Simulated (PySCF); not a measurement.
# SiH2: electronic structure in real space

Aim: take SiH2 and analyse its density (charges, bond critical points, surface potential), localise its valence orbitals and compute its lowest excited states.

The runs use PySCF 2.14.0; levels as typed in each script, gas phase, geometry from GFN2-xTB.

### Step 1. The starting structure

SMILES `[SiH2]`, 3 atoms, charge 0, spin multiplicity 1.

Bond lengths: Si1–H2 1.485 Å, Si1–H3 1.485 Å. Angles: H2–Si1–H3 97.0°.

Geometry (Å):

```
Si    0.0000   -0.1230    0.0000
H     1.1126    0.8608    0.0000
H    -1.1125    0.8609    0.0000
```

### Step 2. Density, bond paths and surface potential (M06-2X/6-311g**)

Input file input.py:

```python
import numpy as np
from pyscf import gto, scf, dft
from pyscf.scf import atom_ks, atom_hf
from scipy.linalg import block_diag

def solve(mol, dm0=None, hcore=None):
    mf = (dft.UKS if mol.spin else dft.RKS)(mol, xc='m062x')
    mf.grids.level = 3
    mf = mf.density_fit(auxbasis='def2-universal-jkfit')
    mf.conv_tol, mf.max_cycle = 1e-8, 80
    if hcore is not None:
        mf.get_hcore = lambda *args: hcore
    mf.kernel(dm0)
    if not mf.converged:
        mf = mf.newton().run(mf.mo_coeff, mf.mo_occ, max_cycle=30)
    assert mf.converged, 'SCF not converged'
    return mf

mol = gto.M(atom='''
Si    -0.00001    -0.12298     0.00000
H      1.11261     0.86080     0.00000
H     -1.11251     0.86088     0.00000
''', basis='6-311g**', charge=0, spin=0, verbose=4)
mf = solve(mol)
mf.analyze()
# spherically averaged free atoms, for the promolecule
atm = atom_ks.get_atm_nrks(mol, xc='m062x')
pro = block_diag(*[(atm[a[0]][2] * atm[a[0]][3]) @ atm[a[0]][2].T for a in mol._atom])
np.savez('result.npz', e=mf.e_tot, c=mf.mo_coeff, occ=mf.mo_occ, eps=mf.mo_energy, pro=pro, dip=mf.dip_moment(verbose=0), s2=mf.spin_square()[0])
```

Command:

```console
$ OMP_NUM_THREADS=1 python input.py
```

### Step 4. Localised orbitals (BP86/def2-tzvp)

Input file input.py:

```python
import numpy as np
from pyscf import gto, scf, dft, lo
from pyscf.data.elements import chemcore

def solve(mol, dm0=None, hcore=None):
    mf = (dft.UKS if mol.spin else dft.RKS)(mol, xc='bp86')
    mf.grids.level = 3
    mf = mf.density_fit(auxbasis='def2-universal-jkfit')
    mf.conv_tol, mf.max_cycle = 1e-8, 80
    if hcore is not None:
        mf.get_hcore = lambda *args: hcore
    mf.kernel(dm0)
    if not mf.converged:
        mf = mf.newton().run(mf.mo_coeff, mf.mo_occ, max_cycle=30)
    assert mf.converged, 'SCF not converged'
    return mf

mol = gto.M(atom='''
Si    -0.00001    -0.12298     0.00000
H      1.11261     0.86080     0.00000
H     -1.11251     0.86088     0.00000
''', basis='def2-tzvp', charge=0, spin=0, verbose=4)
mf = solve(mol)
occ_all = mf.mo_coeff[:, mf.mo_occ > 0]
occ = occ_all[:, chemcore(mol):]
pm = lo.PM(mol, occ, pop_method='meta_lowdin')
loc = pm.kernel()
for _ in range(5):
    new, stable = pm.stability_jacobi(return_status=True)
    if stable:
        break
    loc = pm.kernel(new)
fock, s = mf.get_fock(), mf.get_ovlp()
ortho = lo.orth_ao(mol, 'meta_lowdin')
labels = mol.ao_labels(fmt=None)
vir = loc[:, :0]
both = np.hstack([loc, vir])
p = (ortho.T @ s @ both) ** 2
pop = np.array([p[[l[0] == a for l in labels]].sum(0) for a in range(mol.natm)])
spd = np.array([[p[[l[0] == a and l[2][-1] == k for l in labels]].sum(0) for k in 'spd'] for a in range(mol.natm)])
eps = np.einsum('pi,pq,qi->i', both, fock, both)
for i in np.argsort(eps):
    top = np.argsort(-pop[:, i])[:3]
    print('%3d %s %9.4f Eh ' % (i + 1, 'occ' if i < loc.shape[1] else 'vir', eps[i]), '  '.join('%s%d %.3f' % (mol.atom_symbol(a), a + 1, pop[a, i]) for a in top))
np.savez('result.npz', c=both, nocc=loc.shape[1], pop=pop, spd=spd, eps=eps, e=mf.e_tot)
```

### Step 6. Excited states (PBE0/cc-pvtz)

Input file input.py:

```python
import numpy as np
from pyscf import gto, scf, dft, tdscf
from pyscf.scf import atom_ks, atom_hf
from scipy.linalg import block_diag

def solve(mol, dm0=None, hcore=None):
    mf = (dft.UKS if mol.spin else dft.RKS)(mol, xc='pbe0')
    mf.grids.level = 3
    mf = mf.density_fit(auxbasis='def2-universal-jkfit')
    mf.conv_tol, mf.max_cycle = 1e-8, 80
    if hcore is not None:
        mf.get_hcore = lambda *args: hcore
    mf.kernel(dm0)
    if not mf.converged:
        mf = mf.newton().run(mf.mo_coeff, mf.mo_occ, max_cycle=30)
    assert mf.converged, 'SCF not converged'
    return mf

mol = gto.M(atom='''
Si    -0.00001    -0.12298     0.00000
H      1.11261     0.86080     0.00000
H     -1.11251     0.86088     0.00000
''', basis='cc-pvtz', charge=0, spin=0, verbose=4)
mf = solve(mol)
td = mf.TDDFT()
td.nstates, td.singlet, td.conv_tol = 4, True, 1e-5
td.kernel()
td.analyze()
x, y = np.array([p[0] for p in td.xy]), np.array([p[1] + 0 * p[0] for p in td.xy])
f, mu = td.oscillator_strength(), td.transition_dipole()
nto = [td.get_nto(state=i + 1, verbose=4) for i in range(len(td.e))]
# spherically averaged free atoms, for the promolecule
atm = atom_ks.get_atm_nrks(mol, xc='pbe0')
pro = block_diag(*[(atm[a[0]][2] * atm[a[0]][3]) @ atm[a[0]][2].T for a in mol._atom])
np.savez('result.npz', e=td.e, f=f, ok=td.converged, w=[n[0] for n in nto], nto=[n[1] for n in nto], x=x, y=y, c=mf.mo_coeff, occ=mf.mo_occ, eps=mf.mo_energy, pro=pro, mu=mu)
```

(Steps that only read results are left out.)

Q: Predict the outcome of this session. Wanted: dipole moment; HOMO, LUMO; lowest singlet excitation.

The runs gave:

```
                                                 quantity            value
                          dipole moment (M06-2X/6-311g**)           0.51 D
                             HOMO, LUMO (M06-2X/6-311g**)  -7.54, -2.16 eV
localised occupied orbitals above −45 eV (BP86/def2-tzvp)                3
                 lowest singlet excitation (PBE0/cc-pvtz)          2.12 eV
```

What this shows: At M06-2X/6-311g**: The highest Hirshfeld charge is on Si1 (+0.22 e), the lowest on H2 and H3 (−0.11 e). All values hold at the given geometry, in the gas phase.

**Sources of the measured values.**

Silylene is a bent molecule with a singlet ground state, in which silicon keeps a lone pair of largely s character and binds the two hydrogens mainly through its p orbitals, so that the H–Si–H angle lies close to a right angle. Reference works give this angle as 92.5° [1] and, for the effective r₀ structure, 92.1° [4]; the Si–H bond length is given as 0.1516 nm [1].

The compiled rotational constants of the ground vibrational level are A₀ = 8.096 cm⁻¹, B₀ = 7.021 cm⁻¹ and C₀ = 3.700 cm⁻¹ [4]. Zero-point motion lowers them slightly, by roughly 2% or less, from the constants of the static equilibrium geometry.

The lone pair also governs the lowest singlet excitation, Ã ¹B₁ ← X̃¹A₁, which promotes one of its electrons into the empty out-of-plane p orbital. Laser-induced fluorescence in silane or disilane plasmas uses excitation at 580 nm [5]. This wavelength pumps a single vibronic band, and is neither an absorption maximum nor a vertical excitation energy.

For the energy of forming the molecule from the elements, a reference work gives an enthalpy of 273 ± 2 kJ/mol for the singlet at 298 K [3]. Older compiled values are lower: kinetic work is quoted at 243, 248, 254 ± 5 and 256 ± 5 kJ/mol [1], and another compilation gives 245.2 ± 15 kJ/mol at 298 K [2]. Later work supports a value near 273 kJ/mol, which is therefore the one to set beside a calculation. The comparison requires the singlet state, since the triplet lies well above it. As compiled figures, these values suit a general check of structure and energetics better than a fine test of method.

Sources

[1] a printed reference work, on structures and heats of formation of silylenes
[2] a printed reference work, on heats of formation of free radicals
[3] a printed reference work, on enthalpies of formation of free radicals
[4] a printed reference work, on rotational constants and geometry of small molecules
[5] a printed reference work, on laser-induced fluorescence detection of plasma species

Run times: 3 timed runs behind this (inputs of 3 atoms) took 2.5 to 22 s of wall time each, on one thread of AMD EPYC 7R43 (Zen 3). The hosts were shared with other jobs.
